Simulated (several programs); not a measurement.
**Many methods on one cell: ZnSe (zincblende)**

Measured values to be reproduced:
- band gap: 2.818 eV (energy gap near 2 K; 2 K; a printed reference work on properties of compound semiconductors and elemental semiconductors)
- volume: 22.76 Å³ an atom (from the lattice constants; cubic lattice constant; 300 K; a printed reference work on semiconductor lattice constants and band gaps appendix)

ZnSe in the zincblende structure, relaxed with r2SCAN in the unnamed code, was computed with several methods. Space group F-43m (No. 216), cubic; a = 5.665 Å in the conventional setting, 22.72 Å³ an atom. Around Zn lie 4 Se at 2.45 Å; around Se lie 4 Zn at 2.45 Å. The values are computed, spin-unpolarised.

```
Zn Se
1.0
     0.00000    2.83242    2.83242
     2.83242    0.00000    2.83242
     2.83242    2.83242    0.00000
Zn Se
1 1
Direct
  0.00000 0.00000 0.00000
  0.25000 0.25000 0.25000
```

Gaps and times are for a single point on this cell; volume and bulk modulus come from each method's own relaxation or energy curve at fixed shape. Times are rough, from shared hosts (AMD EPYC 9R14; Arm Neoverse V2; NVIDIA H100 80GB HBM3), and each method has its own mesh and cell size. A dagger marks a closed or tiny gap in a crystal that DFT finds insulating: a failure of the method or a wrong SCF state. A star marks a curve whose lowest point is an end point. PM6 (MOPAC), PM7 (MOPAC), GFN1-xTB (tblite), GFN2-xTB (tblite) treat a cluster of cells at its zone centre, which samples few k points: where these miss a band edge, the gap comes out too large for that reason alone. Gaps from k meshes are read at a limited set of points (mesh, symmetry points, PBE's band edges), so each method's own least gap may be somewhat smaller. Force fields have no electrons; where one was fitted to this phase, its volume and modulus reflect the fit. xTB and the PM methods were fitted mostly to molecules, and can miss a solid's gap by electronvolts. Minimal bases can be far off for gaps. Times of the plane-wave ladder aren't listed, since it ran on unlike processors and cards. GLLB-SC's gap includes the derivative discontinuity. G0W0 is at finite bands, cutoff and mesh. d marks a direct gap, i an indirect one (no mark: not told apart), a dash a value that wasn't computed or didn't pass its checks.

```
                               method              kind  gap (eV)  own volume (Å³/atom)  bulk modulus (GPa)  atoms computed  processor time
                               PBEsol         semilocal         –                 22.35                   –               2               –
              CdTeZnSeHgS0.sw (LAMMPS)       force field         –                 22.77                  65               2               –
 light PBE (260 eV and a coarse mesh)  light plane-wave    1.31 d                     –                   –               2          0.81 s
                           PM7 (MOPAC)    semi-empirical     0.00†                     –                   –         cluster               –
                                  LDA         semilocal    1.04 d                 21.57                   –               2               –
                     GFN1-xTB (tblite)     tight binding     0.00†                25.35*                 43*         cluster               –
                                  PBE         semilocal    1.29 d                 23.54                  57               2               –
                     GFN2-xTB (tblite)     tight binding      4.21                25.43*                 34*         cluster               –
                           PM6 (MOPAC)    semi-empirical      2.52                     –                   –         cluster               –
                PBE/single zeta (GPAW)       small basis    1.24 d                     –                   –               2               –
                        PBE/SZV (CP2K)       small basis    1.84 d                24.83*                 57*               2               –
                               r2SCAN         semilocal    1.87 d                 22.72                  65               2               –
                        GLLB-SC (GPAW)   model potential      2.29                     –                   –               2               –
                              PBE+SOC         semilocal    1.17 d                     –                   –               2               –
G0W0@r2SCAN (180 eV screening cutoff)         many-body      2.65                     –                   –               2               –
                       PBE/DZVP (CP2K)       small basis    1.31 d                 23.84                  57               2               –
   G0W0@PBE (260 eV screening cutoff)         many-body      2.34                     –                   –               2               –
 G0W0@HSE06 (180 eV screening cutoff)         many-body      2.93                     –                   –               2               –
  G0W0@PBE0 (180 eV screening cutoff)         many-body      3.11                     –                   –               2               –
   G0W0@LDA (140 eV screening cutoff)         many-body      2.15                     –                   –               2               –
                              LC-ωPBE            hybrid    6.95 d                     –                   –               2               –
                                 PBE0            hybrid    3.05 d                     –                   –               2               –
                                HSE06            hybrid    2.42 d                 23.16                   –               2               –
                             DDH-PBE0            hybrid    2.24 d                     –                   –               2               –
                              r2SCAN0            hybrid    3.40 d                     –                   –               2               –
                            HSE06+SOC            hybrid    2.30 d                     –                   –               2               –
```

Against HSE06 (2.42 eV) and with closed or daggered gaps left aside, the nearest gap at the points sampled is that of G0W0@PBE (260 eV screening cutoff) (-0.08 eV) and the farthest that of LC-ωPBE (+4.53 eV). HSE06 is only a yardstick of convenience, and nearness to it can be luck.

Volumes against r2SCAN's: PBEsol -1.6 %, CdTeZnSeHgS0.sw (LAMMPS) +0.2 %, LDA -5.1 %, PBE +3.6 %, PBE/DZVP (CP2K) +4.9 %, HSE06 +1.9 %.

Comparison with experiment:
- Band gap, measured 2.818 eV: light PBE (260 eV and a coarse mesh) -1.51 eV, PM7 (MOPAC) -2.82 eV, LDA -1.78 eV, GFN1-xTB (tblite) -2.82 eV, PBE -1.52 eV, GFN2-xTB (tblite) +1.40 eV, PM6 (MOPAC) -0.30 eV, PBE/single zeta (GPAW) -1.58 eV, PBE/SZV (CP2K) -0.98 eV, r2SCAN -0.95 eV, GLLB-SC (GPAW) -0.53 eV, PBE+SOC -1.65 eV, G0W0@r2SCAN (180 eV screening cutoff) -0.16 eV, PBE/DZVP (CP2K) -1.51 eV, G0W0@PBE (260 eV screening cutoff) -0.48 eV, G0W0@HSE06 (180 eV screening cutoff) +0.11 eV, G0W0@PBE0 (180 eV screening cutoff) +0.30 eV, G0W0@LDA (140 eV screening cutoff) -0.67 eV, LC-ωPBE +4.13 eV, PBE0 +0.23 eV, HSE06 -0.40 eV, DDH-PBE0 -0.58 eV, r2SCAN0 +0.59 eV, HSE06+SOC -0.52 eV.
- Volume, measured 22.76 Å³ an atom: PBEsol -1.8 %, CdTeZnSeHgS0.sw (LAMMPS) +0.1 %, LDA -5.2 %, PBE +3.5 %, r2SCAN -0.1 %, PBE/DZVP (CP2K) +4.8 %, HSE06 +1.8 %.
The calculations are for a static lattice; samples hold vibrations, temperature and, in optical gaps, excitons. A measured value is shown where most reports agree with it, and only for the quantities listed.

Only the rows marked +SOC include spin-orbit coupling.
